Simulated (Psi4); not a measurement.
**M06-2X/aug-pcseg-1 (sweep point 2) run of BrF (bromine fluoride)**

What is the vertical ionisation energy of BrF (bromine fluoride) at M06-2X/aug-pcseg-1 (sweep point 2)? 

The calculation is run with Psi4 1.11.

**Experimental background.**

All values here are compiled ones for gaseous BrF, better suited to checking a calculation broadly than to fine tests.

The bond length is given as 1.76 Å, mainly from molecular spectroscopy [4], and as 1.7556 Å [5]. The second is an older value, slightly below the usual equilibrium length of 1.76 Å, so its last two digits should carry little weight.

The bond dissociation energy is 59.4 kcal/mol at 298 K [9]. The same figure recurs elsewhere [10][11] and counts once; it is old, and some later compilations give more. A static calculation without spin-orbit coupling should come out roughly 4 kcal/mol higher, mostly because of the splitting in atomic bromine. Zero-point energy, about 1 kcal/mol, is nearly cancelled by the thermal correction to 298 K.

The formation enthalpy is −58.6 kJ/mol at 298.15 K [1], −12.1 ± 0.4 kcal/mol (about −51 kJ/mol) at 0 K [3], and −93.8 kJ/mol in another compilation [2]. The first two agree once the heat content of the elements, chiefly condensed bromine, is allowed for. Combined with the enthalpies of the gaseous atoms, −58.6 kJ/mol also reproduces the dissociation energy above, whereas −93.8 kJ/mol would require a bond stronger by some 35 kJ/mol and is doubtful.

The dipole moment is listed as 1.42 D [6] and 1.29 D [7]. The lower figure is an old microwave value, and later measurements support the higher.

The ⁷⁹Br quadrupole coupling is 1089.0 MHz in magnitude [8], an old value that tests the size of the computed field gradient but not its sign.

Sources

[1] a printed reference work, on standard electrode potentials and thermochemical data tables
[2] a printed reference work, on standard thermodynamic properties of inorganic substances
[3] a printed reference work, on enthalpies of formation of small gas molecules
[4] a printed reference work, on bond energies and bond lengths of simple molecules
[5] a printed reference work, on bond force constants and lengths of diatomic molecules
[6] a printed reference work, on molecular shape, bond polarity and dipole moments
[7] a printed reference work, on preparation and properties of halogen fluorides
[8] a printed reference work, on nuclear quadrupole coupling in diatomic halides
[9] a printed reference work, on bond dissociation energies of gaseous molecules
[10] a printed reference work, on lone pairs, electronegativity and diatomic bond energies
[11] a printed reference work, on thermodynamic properties of gaseous interhalogen compounds

The runs below aren't set against these values.

**1. The system as given**

The species is BrF (2 atoms), meant as a singlet with charge 0. SMILES: `FBr`. The coordinates come from a GFN2-xTB relaxation.

Bond lengths: F1–Br2 1.800 Å.

**2. The energy at M06-2X/aug-pcseg-1 (sweep point 2)**

File brf.in:

```
memory 1.6 GB

molecule geom {
  0 1
  F      0.00000000     0.00000000     0.00000000
  Br     0.00000000     0.00000000     3.40139364
  units bohr
  symmetry c1
}

set globals {
  basis aug-pcseg-1
  puream true
  scf_type pk
  dft_radial_points 99
  dft_spherical_points 590
}

energy("m06-2x")
print_variables()
```

Launch:

```
psi4 -i brf.in -o brf.out -n 1
```

brf.out:

```text
[...]
  Running in c1 symmetry.
[...]
  Nuclear repulsion =   92.609098898650259
[...]
  Multiplicity = 1
[...]
  Nalpha       = 22
  Nbeta        = 22
[...]
    Number of basis functions: 59
[...]
   @RKS iter   1: -2673.55369898874960   -1.69098e+00   8.22645e-03 ADIIS/DIIS
[...]
   @RKS iter   8: -2673.62335649643001   -2.43062e-09   1.10838e-07 DIIS
[...]
    Orbital Energies [Eh]
    ---------------------
    Doubly Occupied:
       1A   -485.347620     2A    -63.388616     3A    -57.249193
       4A    -57.244242     5A    -57.244242     6A    -25.280975
       7A     -9.093604     8A     -6.952170     9A     -6.931986
      10A     -6.931986    11A     -2.987533    12A     -2.980145
      13A     -2.980145    14A     -2.961907    15A     -2.961906
      16A     -1.357197    17A     -0.890591    18A     -0.580750
      19A     -0.562365    20A     -0.562365    21A     -0.386512
      22A     -0.386512
[...]
  @RKS Final Energy: -2673.62335649643001
   => Energetics <=
    Nuclear Repulsion Energy =             92.6090988986502595
    One-Electron Energy =               -3904.1314795993548614
    Two-Electron Energy =                1185.8888412798703484
    DFT Exchange-Correlation Energy =     -47.9898170755953970
    Empirical Dispersion Energy =           0.0000000000000000
    VV10 Nonlocal Energy =                  0.0000000000000000
    Total Energy =                      -2673.6233564964300058
[...]
 Multipole Moments:
 ------------------------------------------------------------------------------------
     Multipole            Electronic (a.u.)      Nuclear  (a.u.)        Total (a.u.)
 ------------------------------------------------------------------------------------
 L = 1.  Multiply by 2.5417464519 to convert [e a0] to [Debye]
 Dipole X            :         -0.0000000            0.0000000           -0.0000000
 Dipole Y            :          0.0000000            0.0000000            0.0000000
 Dipole Z            :          2.1776115           -1.5743408            0.6032708
 Magnitude           :                                                    0.6032708
[...]
```

It took 3.6 s on 1 thread of AMD EPYC 9R45 (Zen 5), shared host; peak memory 0.67 GiB.

**3. The doublet cation**

File calc.dat:

```
memory 1600 mb

molecule {
  1 2
  F      0.00000000     0.00000000     0.00000000
  Br     0.00000000     0.00000000     3.40139364
  units au
  symmetry c1
}

set basis aug-pcseg-1
set reference uks
set puream true
set scf_type pk
set dft_radial_points 99
set dft_spherical_points 590
set maxiter 150

result, w = energy("m06-2x", return_wfn=True)
```

Launch:

```
psi4 -i calc.dat -o calc.out -n 1
```

calc.out:

```text
[...]
  Running in c1 symmetry.
[...]
  Nuclear repulsion =   92.609098898650259
[...]
  Multiplicity = 2
[...]
  Nalpha       = 22
  Nbeta        = 21
[...]
    Number of basis functions: 59
[...]
   @UKS iter   1: -2673.13236531532493   -1.26964e+00   6.84668e-03 DIIS/ADIIS
[...]
   @UKS iter  11: -2673.17449210570521   -2.61302e-08   1.73847e-07 DIIS
[...]
   @S^2 Observed:                7.553281712E-01
[...]
    Orbital Energies [Eh]
    ---------------------
    Alpha Occupied:
       1A   -485.743438     2A    -63.781198     3A    -57.642829
       4A    -57.640002     5A    -57.634700     6A    -25.608586
       7A     -9.485160     8A     -7.339673     9A     -7.336256
      10A     -7.315455    11A     -3.378357    12A     -3.377331
      13A     -3.359178    14A     -3.358614    15A     -3.352940
      16A     -1.671333    17A     -1.262651    18A     -0.896659
      19A     -0.885233    20A     -0.868291    21A     -0.763558
      22A     -0.723281
    Alpha Virtual:
      23A     -0.421428    24A     -0.165606    25A     -0.114425
[...]
  @UKS Final Energy: -2673.17449210570521
   => Energetics <=
    Nuclear Repulsion Energy =             92.6090988986502595
    One-Electron Energy =               -3888.0411099215129980
    Two-Electron Energy =                1170.0673885292728755
    DFT Exchange-Correlation Energy =     -47.8098696121151576
    Empirical Dispersion Energy =           0.0000000000000000
    VV10 Nonlocal Energy =                  0.0000000000000000
    Total Energy =                      -2673.1744921057052125
[...]
 Multipole Moments:
 ------------------------------------------------------------------------------------
     Multipole            Electronic (a.u.)      Nuclear  (a.u.)        Total (a.u.)
 ------------------------------------------------------------------------------------
 L = 1.  Multiply by 2.5417464519 to convert [e a0] to [Debye]
 Dipole X            :          0.0000000            0.0000000            0.0000000
 Dipole Y            :          0.0000000            0.0000000            0.0000000
 Dipole Z            :          2.3398993           -1.5743408            0.7655586
 Magnitude           :                                                    0.7655586
[...]
```

Wall time 6.6 s (1 thread of AMD EPYC 9R45 (Zen 5), shared host); peak memory 0.67 GiB.

**4. What came out**

At M06-2X/aug-pcseg-1 (sweep point 2):

```
                                          quantity           value
                         singlet BrF: total energy  -2673.62336 Eh
                        singlet BrF: dipole moment          1.53 D
                          singlet BrF: HOMO energy       -10.52 eV
                          singlet BrF: LUMO energy        -2.80 eV
                        singlet BrF: HOMO–LUMO gap         7.72 eV
                      doublet cation: total energy  -2673.17449 Eh
doublet cation: HOMO energy (highest over α and β)       -19.24 eV
 doublet cation: LUMO energy (lowest over α and β)       -13.67 eV
                              doublet cation: ⟨S²⟩           0.755
vertical ionisation energy (to the doublet cation)       12.214 eV
```

In words: The vertical ionisation energy comes to 12.21 eV (282 kcal/mol). The negative HOMO energy of the first species, 10.52 eV, lies 1.70 eV below that difference.
